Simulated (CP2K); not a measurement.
**BrCl (bromine chloride) at SOS-MP2/cc-pVDZ-DK (DKH2, density fitting, lebedev grid 302, minimax 0, ngrids 5, quadrature points 12)**

Aim: the vertical electron affinity of BrCl (bromine chloride) at SOS-MP2/cc-pVDZ-DK (DKH2, density fitting, lebedev grid 302, minimax 0, ngrids 5, quadrature points 12), from 2 runs. 

Program for the calculation: CP2K 2026.2.

1 further run of the same task is left out (set aside as unsound or not needed). Runs told in other sessions of the task aren't counted.

**What is known from experiment.**

The values below refer to the gaseous diatomic molecule and come from reference works.

Microwave spectroscopy gives an equilibrium bond length r_e of 2.136091 ± 0.000021 Å [4]. Other compiled bond lengths are 2.138 Å [6] and 2.14 Å, the latter resting mainly on molecular spectroscopy [5]. Because r_e refers to the minimum of the potential curve, it can be compared directly with a calculated minimum, without a vibrational correction.

The energy for dissociation into gaseous Br and Cl atoms is listed as 51.5 kcal/mol at 298 K [1]. Compiled bond energies are 51.5 kcal/mol [2] and 52.1 kcal/mol [3]. The formation enthalpy at 298 K, combined with the well-known enthalpies of the atoms, leads to slightly more than 52 kcal/mol, which favours the higher figure at that temperature. A static calculation without spin–orbit coupling should give a larger well depth. Fine structure of the separated atoms, chiefly bromine, lowers the measured energy by about 4 kcal/mol, and zero-point motion lowers it by a further 0.6 kcal/mol or so. Thermal enthalpy at 298 K restores about 0.7 kcal/mol.

The standard enthalpy of formation of the gas is 14.6 kJ/mol [7], also given as 3.50 kcal/mol at 298 K [8]. At 0 K it is 5.28 kcal/mol [9]. The two temperatures involve different reference states, since bromine is liquid at 298 K and crystalline at 0 K.

The electric dipole moment has a magnitude of 0.52 D [10].

The nuclear quadrupole coupling constant eQq/h of ³⁵Cl, from hyperfine structure in the microwave rotational spectrum, is −103.6 MHz [12]; a 1955 compilation gives the same magnitude [11]. This is an early value, and later microwave work puts the magnitude roughly 1 % lower. For ⁷⁹Br the magnitude is 876.8 MHz [11].

Sources

[1] a printed reference work, on bond dissociation energies of gaseous molecules
[2] a printed reference work, on lone pairs, electronegativity and diatomic bond energies
[3] a printed reference work, on bond properties of heteronuclear diatomic molecules
[4] a printed reference work, on nuclear moments and diatomic microwave bond lengths
[5] a printed reference work, on bond energies and bond lengths of simple molecules
[6] a printed reference work, on bond force constants and lengths of diatomic molecules
[7] a printed reference work, on standard thermodynamic properties of inorganic substances
[8] a printed reference work, on thermodynamic properties of gaseous interhalogen compounds
[9] a printed reference work, on thermochemical properties of bromine and cadmium compounds
[10] a printed reference work, on molecular shape, bond polarity and dipole moments
[11] a printed reference work, on nuclear quadrupole coupling in diatomic halides
[12] a printed reference work, on nuclear quadrupole coupling constants and chemical bonding

The runs below aren't set against these values.

## (1) The structure to begin with

BrCl has 2 atoms, charge 0, and is taken as a singlet. SMILES: `ClBr`. Geometry: the measured bond length.

Bond lengths: Cl1–Br2 2.136 Å.

## (2) A single-point energy at SOS-MP2/cc-pVDZ-DK (DKH2, density fitting, lebedev grid 302, minimax 0, ngrids 5, quadrature points 12)

The input, gas.inp:

```
&GLOBAL
 PROJECT gas
 RUN_TYPE ENERGY
 PRINT_LEVEL MEDIUM
&END GLOBAL

&FORCE_EVAL
 METHOD QS
 &DFT
  BASIS_SET_FILE_NAME ./cc_pvdz_dk.basis
  POTENTIAL_FILE_NAME POTENTIAL
  AUTO_BASIS RI_AUX MEDIUM
  SORT_BASIS EXP
  CHARGE 0
  MULTIPLICITY 1
  &QS
   METHOD GAPW
   EPS_DEFAULT 1.0E-10
  &END QS
  &MGRID
   CUTOFF 220
   REL_CUTOFF 50
   NGRIDS 5
  &END MGRID
  &POISSON
   PERIODIC NONE
   POISSON_SOLVER WAVELET
  &END POISSON
  &SCF
   SCF_GUESS ATOMIC
   EPS_SCF 1.0E-06
   MAX_SCF 80
   ADDED_MOS 3
   &DIAGONALIZATION
    ALGORITHM STANDARD
   &END DIAGONALIZATION
   &MIXING
    METHOD DIRECT_P_MIXING
    ALPHA 0.4
   &END MIXING
  &END SCF
  &XC
   &XC_FUNCTIONAL NONE
   &END XC_FUNCTIONAL
   &HF
    FRACTION 1
    &SCREENING
     EPS_SCHWARZ 1.0E-09
     SCREEN_ON_INITIAL_P F
    &END SCREENING
    &INTERACTION_POTENTIAL
     POTENTIAL_TYPE COULOMB
    &END INTERACTION_POTENTIAL
    &MEMORY
     MAX_MEMORY 1050
    &END MEMORY
   &END HF
   &WF_CORRELATION
    &RI_SOS_MP2
     QUADRATURE_POINTS 12
    &END RI_SOS_MP2
    SCALE_S 1.3
    MEMORY 900
    &INTEGRALS
     ERI_METHOD OS
    &END INTEGRALS
    &LOW_SCALING
    &END LOW_SCALING
   &END WF_CORRELATION
  &END XC
  &RELATIVISTIC
   METHOD DKH
   DKH_ORDER 2
   TRANSFORMATION ATOM
   POTENTIAL FULL
  &END RELATIVISTIC
  &PRINT
   &MOMENTS
    PERIODIC F
    REFERENCE COM
    MAX_MOMENT 1
   &END MOMENTS
   &MO ON
    ENERGIES T
    OCCUPATION_NUMBERS T
    NDIGITS 6
    &EACH
     QS_SCF 0
    &END EACH
    ADD_LAST NUMERIC
   &END MO
   &HIRSHFELD OFF
   &END HIRSHFELD
  &END PRINT
 &END DFT
 &SUBSYS
  &CELL
   ABC [angstrom] 12.1 12.1 12.1
   PERIODIC NONE
  &END CELL
  &COORD
   Cl     0.000000     0.000000     0.000000
   Br     0.000000     0.000000     2.136065
  &END COORD
  &TOPOLOGY
   &CENTER_COORDINATES
   &END CENTER_COORDINATES
  &END TOPOLOGY
  &KIND Cl
   BASIS_SET cc-pVDZ-DK
   POTENTIAL ALL
   LEBEDEV_GRID 302
   RADIAL_GRID 100
  &END KIND
  &KIND Br
   BASIS_SET cc-pVDZ-DK
   POTENTIAL ALL
   LEBEDEV_GRID 302
   RADIAL_GRID 100
  &END KIND
 &END SUBSYS
&END FORCE_EVAL
```

On the command line:

```console
$ OMP_NUM_THREADS=1 cp2k.psmp gas.inp > gas.out
```

The program printed, cut to the lines that bear on the results:

```text
CP2K| version string:                                       CP2K version 2026.2
[...]
 GLOBAL| Method name                                                        CP2K
[...]
 GLOBAL| Run type                                                         ENERGY
[...]
 DFT| Spin restricted Kohn-Sham (RKS) calculation                            RKS
 DFT| Multiplicity                                                             1
[...]
 DFT| Charge                                                                   0
[...]
 QS| Method:                                                                GAPW
[...]
 QS| Density cutoff [a.u.]:                                                110.0
[...]
 QS| Relative density cutoff [a.u.]:                                        25.0
[...]
                             - Atoms:                                          2
[...]
                             - Spherical basis functions:                     45
[...]
 Number of electrons:                                                         52
[...]
     1 P_Mix/Diag. 0.40E+00   15.4     0.93188533     -3069.3388550895 -3.07E+03
[...]
    14 DIIS/Diag.  0.42E-06    0.5     0.00000093     -3069.2942371648 -2.27E-12
  *** SCF run converged in    14 steps ***
[...]
  Overlap energy of the core charge distribution:               0.00000006339031
  Self energy of the core charge distribution:               -889.97466624271090
  Core Hamiltonian energy:                                  -2385.92447007560031
  Hartree energy:                                             111.24733589580201
  Exchange-correlation energy:                                  0.00000000000000
  Hartree-Fock Exchange energy:                              -118.90452941005864
[...]
                     Mulliken Population Analysis
 #  Atom  Element  Kind  Atomic population                           Net charge
       1     Cl       1         17.078937                             -0.078937
       2     Br       2         34.921063                              0.078937
 # Total charge                             52.000000                  0.000000
[...]
  Dipole moment [Debye]
    X= -0.1022835E-08 Y= -0.1023075E-08 Z=  0.7220314E+00  Total=      0.7220314
[...]
 ENERGY| Total FORCE_EVAL ( QS ) energy [hartree]          -3069.448644905595756
[...]
```

Run time: 23 s. Hardware: 1 thread of Arm Neoverse V1, shared host; peak memory 0.57 GiB.

## (3) The doublet anion

The input, gas.inp:

```
&GLOBAL
  PROJECT gas
  RUN_TYPE ENERGY
  PRINT_LEVEL MEDIUM
&END GLOBAL

&FORCE_EVAL
  METHOD Quickstep
  &DFT
    BASIS_SET_FILE_NAME ./cc_pvdz_dk.basis
    POTENTIAL_FILE_NAME POTENTIAL
    AUTO_BASIS RI_AUX MEDIUM
    SORT_BASIS EXP
    CHARGE -1
    MULTIPLICITY 2
    LSD T
    &QS
      METHOD GAPW
      EPS_DEFAULT 1.0E-10
    &END QS
    &MGRID
      CUTOFF 220
      REL_CUTOFF 50
      NGRIDS 5
    &END MGRID
    &POISSON
      PERIODIC NONE
      POISSON_SOLVER WAVELET
    &END POISSON
    &SCF
      SCF_GUESS ATOMIC
      EPS_SCF 1.0E-06
      MAX_SCF 60
      ADDED_MOS 3
      &DIAGONALIZATION
        ALGORITHM STANDARD
      &END DIAGONALIZATION
      &MIXING
        METHOD DIRECT_P_MIXING
        ALPHA 0.4
      &END MIXING
    &END SCF
    &XC
      &XC_FUNCTIONAL NONE
      &END XC_FUNCTIONAL
      &HF
        FRACTION 1
        &SCREENING
          EPS_SCHWARZ 1.0E-09
          SCREEN_ON_INITIAL_P F
        &END SCREENING
        &INTERACTION_POTENTIAL
          POTENTIAL_TYPE COULOMB
        &END INTERACTION_POTENTIAL
        &MEMORY
          MAX_MEMORY 1050
        &END MEMORY
      &END HF
      &WF_CORRELATION
        &RI_SOS_MP2
          QUADRATURE_POINTS 12
        &END RI_SOS_MP2
        SCALE_S 1.3
        MEMORY 900
        &INTEGRALS
          ERI_METHOD OS
        &END INTEGRALS
        &LOW_SCALING
        &END LOW_SCALING
      &END WF_CORRELATION
    &END XC
    &RELATIVISTIC
      METHOD DKH
      DKH_ORDER 2
      TRANSFORMATION ATOM
      POTENTIAL FULL
    &END RELATIVISTIC
    &PRINT
      &MOMENTS
        PERIODIC F
        REFERENCE COM
        MAX_MOMENT 1
      &END MOMENTS
      &MO ON
        ENERGIES T
        OCCUPATION_NUMBERS T
        NDIGITS 6
        &EACH
          QS_SCF 0
        &END EACH
        ADD_LAST NUMERIC
      &END MO
      &HIRSHFELD OFF
      &END HIRSHFELD
    &END PRINT
  &END DFT
  &SUBSYS
    &CELL
      ABC [angstrom] 12.1 12.1 12.1
      PERIODIC NONE
    &END CELL
    &COORD
      Cl     0.000000     0.000000     0.000000
      Br     0.000000     0.000000     2.136065
    &END COORD
    &TOPOLOGY
      &CENTER_COORDINATES
      &END CENTER_COORDINATES
    &END TOPOLOGY
    &KIND Cl
      BASIS_SET cc-pVDZ-DK
      POTENTIAL ALL
      LEBEDEV_GRID 302
      RADIAL_GRID 100
    &END KIND
    &KIND Br
      BASIS_SET cc-pVDZ-DK
      POTENTIAL ALL
      LEBEDEV_GRID 302
      RADIAL_GRID 100
    &END KIND
  &END SUBSYS
&END FORCE_EVAL
```

On the command line:

```console
$ OMP_NUM_THREADS=1 cp2k.psmp -i gas.inp > gas.out 2>&1
```

The program printed, cut to the lines that bear on the results:

```text
CP2K| version string:                                       CP2K version 2026.2
[...]
 GLOBAL| Method name                                                        CP2K
[...]
 GLOBAL| Run type                                                         ENERGY
[...]
 DFT| Spin unrestricted (spin-polarized) Kohn-Sham calculation               UKS
 DFT| Multiplicity                                                             2
[...]
 DFT| Charge                                                                  -1
[...]
 QS| Method:                                                                GAPW
[...]
 QS| Density cutoff [a.u.]:                                                110.0
[...]
 QS| Relative density cutoff [a.u.]:                                        25.0
[...]
                             - Atoms:                                          2
[...]
                             - Spherical basis functions:                     45
[...]
 Number of electrons:                                                         27
[...]
     1 P_Mix/Diag. 0.40E+00   15.7     0.59010433     -3105.0188387025 -3.11E+03
[...]
    16 DIIS/Diag.  0.17E-06    0.6     0.00000035     -3069.3048131270 -3.18E-12
  *** SCF run converged in    16 steps ***
[...]
  Overlap energy of the core charge distribution:               0.00000006339031
  Self energy of the core charge distribution:               -889.97466624271090
  Core Hamiltonian energy:                                  -2385.46514383821795
  Hartree energy:                                             111.05603447204980
  Exchange-correlation energy:                                  0.00000000000000
  Hartree-Fock Exchange energy:                              -119.25566326536310
[...]
  Ideal and single determinant S**2 :                    0.750000       0.759208
[...]
                     Mulliken Population Analysis
 #  Atom  Element  Kind  Atomic population (alpha,beta) Net charge  Spin moment
       1     Cl       1         8.967671     8.543548    -0.511220     0.424123
       2     Br       2        18.032329    17.456452    -0.488780     0.575877
 # Total charge and spin       27.000000    26.000000    -1.000000     1.000000
[...]
  Dipole moment [Debye]
    X= -0.1211729E-08 Y= -0.1211836E-08 Z=  0.1827245E+01  Total=      1.8272453
[...]
 ENERGY| Total FORCE_EVAL ( QS ) energy [hartree]          -3069.445438343961996
[...]
```

Wall time 28 s (1 thread of Arm Neoverse V1, shared host); peak memory 0.6 GiB.

## (4) Results

Level: SOS-MP2/cc-pVDZ-DK (DKH2, density fitting, lebedev grid 302, minimax 0, ngrids 5, quadrature points 12).

| quantity | value |
| --- | --- |
| singlet BrCl: total energy | -3069.44864 Eh |
| singlet BrCl: dipole moment (of the density that the program reports) | 0.72 D |
| singlet BrCl: HOMO energy (Hartree–Fock orbitals) | -11.47 eV |
| singlet BrCl: LUMO energy (Hartree–Fock orbitals) | 0.52 eV |
| singlet BrCl: HOMO–LUMO gap (Hartree–Fock orbitals) | 11.99 eV |
| singlet BrCl: correlation energy | -154.4 mEh |
| doublet anion: total energy | -3069.44544 Eh |
| doublet anion: HOMO energy (Hartree–Fock orbitals) (highest over α and β) | -1.12 eV |
| doublet anion: LUMO energy (Hartree–Fock orbitals) (lowest over α and β) | 9.04 eV |
| doublet anion: correlation energy | -140.6 mEh |
| doublet anion: ⟨S²⟩ of the reference determinant | 0.759 |
| vertical electron affinity (to the doublet anion) | -0.087 eV |

The anion lies 0.09 eV (2.0 kcal/mol) above the neutral: the electron isn't bound at this level, and such a value depends on the basis. Without diffuse functions anions come out too high.
